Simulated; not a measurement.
# One shape, several levels: OF2 (SMILES FOF)

Aim: a comparison of 6 runs (HSE06/STO-3G, UPBE0/STO-3G, r2SCAN/STO-3G, MP2/STO-3G, CCSDTQ/STO-3G, UCCSD(T)/STO-3G) of OF2. 

Program for the calculation: unnamed code.

43 further runs of the same task are left out: 6 that didn't finish, 37 set aside as unsound or not needed.

**Experimental background.**

Oxygen difluoride, F₂O: measured properties of the free molecule

Oxygen difluoride is a bent molecule of C₂ᵥ symmetry, in which two equal single bonds join the fluorine atoms to a central oxygen that keeps two lone pairs. All values here are for the gas and come from reference works.

Microwave spectroscopy gives an equilibrium O–F distance of 1.4053 Å and an equilibrium F–O–F angle of 103.07° [6]. Another compilation lists 1.42 Å [5], an older value that is too long by about 0.015 Å. The angle hardly changes between compilations: 103.1° for the effective r₀ structure [4] and 103.2° [5].

Because the two fluorine atoms lie close to the axis of least inertia, the molecule is a near-prolate asymmetric top. Its rotational constants in the ground vibrational level are A₀ = 1.961 cm⁻¹, B₀ = 0.363 cm⁻¹ and C₀ = 0.306 cm⁻¹ [4].

Although the bonds are polar, the total dipole moment is small, listed as 0.297 D [7] and 0.30 D [8]. A further entry of 0.2 D [5] is old and coarse, and is too low.

The bonds are weak, and the molecule lies slightly above its elements in enthalpy. The formation enthalpy of the ideal gas at 0 K is 6.40 ± 0.38 kcal/mol [3]. The standard enthalpy of formation is given as 24.7 kJ/mol [1], or about 5.9 kcal/mol; an older compiled value at 298.15 K is 5.5 kcal/mol [2], which is somewhat low. The step from 6.40 to 5.9 kcal/mol is about what the heat contents of the molecule and its elements require between 0 K and room temperature. Zero-point energy matters here: it raises the 0 K formation enthalpy by roughly 0.7 kcal/mol over the static reaction energy, which is more than the quoted uncertainty.

Sources

[1] a printed reference work, on thermochemical data of elements and inorganic compounds
[2] a printed reference work, on heats and free energies of formation, inorganic compounds
[3] a printed reference work, on enthalpies of formation of small gas molecules
[4] a printed reference work, on rotational constants and geometry of small molecules
[5] a printed reference work, on dipole moments and bond data of small molecules
[6] a printed reference work, on gas-phase molecular structures of inorganic molecules
[7] a printed reference work, on dielectric and surface properties of inorganic substances
[8] a printed reference work, on bond lengths and dipole moments of small molecules

This is context; the session makes no direct comparison.

## Step 1: The molecule

OF2 has 3 atoms, charge 0, and is taken as a singlet. SMILES: `FOF`. The O2–F1 distance was set to 3.452 Å, away from the relaxed value. At this shape a bond of the SMILES string is far longer than usual.

Bond lengths: O2–F3 1.381 Å.

## Step 2: The energy at HSE06/STO-3G (run 1)

Input file run.yaml:

```yaml
crystal:
  periodic: [false, false, false]
  atoms:
    - {symbol: F, position_ang: [2.382423, -1.695744, 1.127605]}
    - {symbol: O, position_ang: [0.000520, 0.563910, 0.062040]}
    - {symbol: F, position_ang: [-0.953810, -0.223960, -0.550310]}
basis:
  gaussian:
    orbitals: STO-3G
accuracy: high
hamiltonian:
  xc: hse06
```

On the command line:

```sh
$ dft run run.yaml --threads 1 --pin off --max-ram 3480MiB --events-out events.jsonl --progress --plain --runs-dir runs
```

Standard output:

```text
Warning: RAYON_NUM_THREADS=1 ignored (pool sized by the plan → 1); use --threads N
Functional definition: HSE06
  name "HSE06"
  parameter a = 0.25
  parameter omega = 0.11/bohr
  exchange = pbe_x - a*pbe_x_sr(omega) + a*exact_x_sr(omega)
  correlation = pbe_c
221 factors; integrals over basis functions are off by at most 5.2e-8 eV
44 factors; integrals over basis functions are off by at most 3.4e-10 eV
mean field evaluation 1: about -7342.9373 eV, gradient 1.5e1 eV
mean field evaluation 2: about -7190.4048 eV, gradient 3.9e-1 eV
mean field evaluation 4: about -7335.7304 eV, gradient 4.4e1 eV
mean field evaluation 8: about -7357.1958 eV, gradient 3.0e0 eV
mean field evaluation 16: about -7357.2374 eV, gradient 1.3e-6 eV
mean field evaluation 32: about -7357.2380 eV, gradient 1.6e-2 eV
mean field -7357.23737999 eV, -270.3734868002 hartree, gradient 1.5e-8 eV, S^2 0.000000; 4 other end points of the search recorded, 0 dependent functions left out
reference -7357.23738067 eV, -270.3734868248 hartree; 13, 13 occupied and 2, 2 virtual orbitals, 221 factors
Total energy: -7357.23738067 eV, -270.3734868248 hartree
```

Run time: 1.1 s. Hardware: 1 thread of Intel Xeon 6975P-C (Granite Rapids), shared host.

## Step 3: A single-point energy at UPBE0/STO-3G (run 2)

Input file in.yaml:

```yaml
crystal:
  periodic: [false, false, false]
  atoms:
    - {symbol: F, position_ang: [2.382423, -1.695744, 1.127605]}
    - {symbol: O, position_ang: [0.000520, 0.563910, 0.062040]}
    - {symbol: F, position_ang: [-0.953810, -0.223960, -0.550310]}
basis:
  gaussian: {orbitals: STO-3G}
magnetization: {spin_polarized: true, initial_magnetization: 0}
hamiltonian: {xc: pbe0}
accuracy: high
```

On the command line:

```sh
$ dft run in.yaml --threads 1 --pin off --max-ram 3480MiB --events-out events.jsonl --progress --plain --runs-dir runs
```

Standard output, shortened:

```text
Warning: RAYON_NUM_THREADS=1 ignored (pool sized by the plan → 1); use --threads N
Functional definition: PBE0
  name "PBE0"
[...]
221 factors; integrals over basis functions are off by at most 5.2e-8 eV
[...]
mean field -7361.04240140 eV, -270.5133187577 hartree, gradient 6.0e-8 eV, S^2 1.001379; 7 other end points of the search recorded, 0 dependent functions left out
reference -7361.04240191 eV, -270.5133187763 hartree; 13, 13 occupied and 2, 2 virtual orbitals, 221 factors
Total energy: -7361.04240191 eV, -270.5133187763 hartree
```

Run time: 9.6 s. Hardware: 1 thread of Intel Xeon 6975P-C (Granite Rapids), shared host.

Runs 3 to 5 aren't shown in full; the table further down has their settings and results.

## Step 4: The energy at UCCSD(T)/STO-3G (run 6)

Input file in.yaml:

```yaml
crystal:
  periodic: [false, false, false]
  atoms:
    - symbol: F
      position_ang: [2.382423, -1.695744, 1.127605]
    - symbol: O
      position_ang: [0.000520, 0.563910, 0.062040]
    - symbol: F
      position_ang: [-0.953810, -0.223960, -0.550310]
basis:
  gaussian: {orbitals: STO-3G}
accuracy: high
scf: {omitted_lower_state_checks: [cluster_reference, increment]}
correlation: {method: ccsd_t, frozen_orbitals: {F: 1, O: 1}}
magnetization: {spin_polarized: true, initial_magnetization: 0}
```

On the command line:

```sh
$ dft run in.yaml --threads 1 --pin off --max-ram 3480MiB --events-out events.jsonl --progress --plain --runs-dir runs
```

Standard output:

```text
Warning: RAYON_NUM_THREADS=1 ignored (pool sized by the plan → 1); use --threads N
[... 23 lines left out ...]
3 core orbitals not correlated: weight in the atoms' cores, before any rotation towards them, 1.000 or more for the frozen orbitals, at most 0.000 for the correlated occupied ones
[... 138 lines left out ...]
Total energy: -7343.12441359 eV, -269.8548448511 hartree
Checks for a lower state left out: cluster_reference, increment
```

Wall time 1.2 s (1 thread of Intel Xeon 6975P-C (Granite Rapids), shared host).

## Step 5: The series

```csv
run,level,frozen core orbitals,energy (Eh),wall time
1,HSE06/STO-3G,–,-270.373487,1.1 s
2,UPBE0/STO-3G,–,-270.513319,9.6 s
3,r2SCAN/STO-3G,–,-270.572957,3.6 s
4,MP2/STO-3G,3,-269.931313,0.24 s
5,CCSDTQ/STO-3G,3,-269.855980,18 s
6,UCCSD(T)/STO-3G,3,-269.854845,1.2 s
```

## Step 6: What came out

```
                                          quantity          value
                               run 6: total energy  -269.85484 Eh
run 6: correlation energy (3 core orbitals frozen)      -67.7 mEh
                             run 6: (T) correction      -0.93 mEh
          run 6: ⟨S²⟩ of the reference determinant          1.056
                              run 6: T1 diagnostic          0.027
```

What this shows: Totals of different functionals can't be ranked against each other. In runs 4, 5 the log says that unrestricted orbitals would lower the reference, so the values rest on an unstable closed-shell determinant (other closed-shell runs at this shape may share the fault). In runs 1, 2, 3, 4, 5, 6 the basis is minimal, so the values are rough. In runs 1, 3, 4 a closed-shell determinant meets a far-stretched bond, which it describes badly. Spin contamination of the reference: run 6 ⟨S²⟩ = 1.06, run 2 ⟨S²⟩ = 1.00. Where it is this large, the reference is a mixture of spin states, and values that rest on it are in doubt. All runs together took 33 s, the longest 18 s.
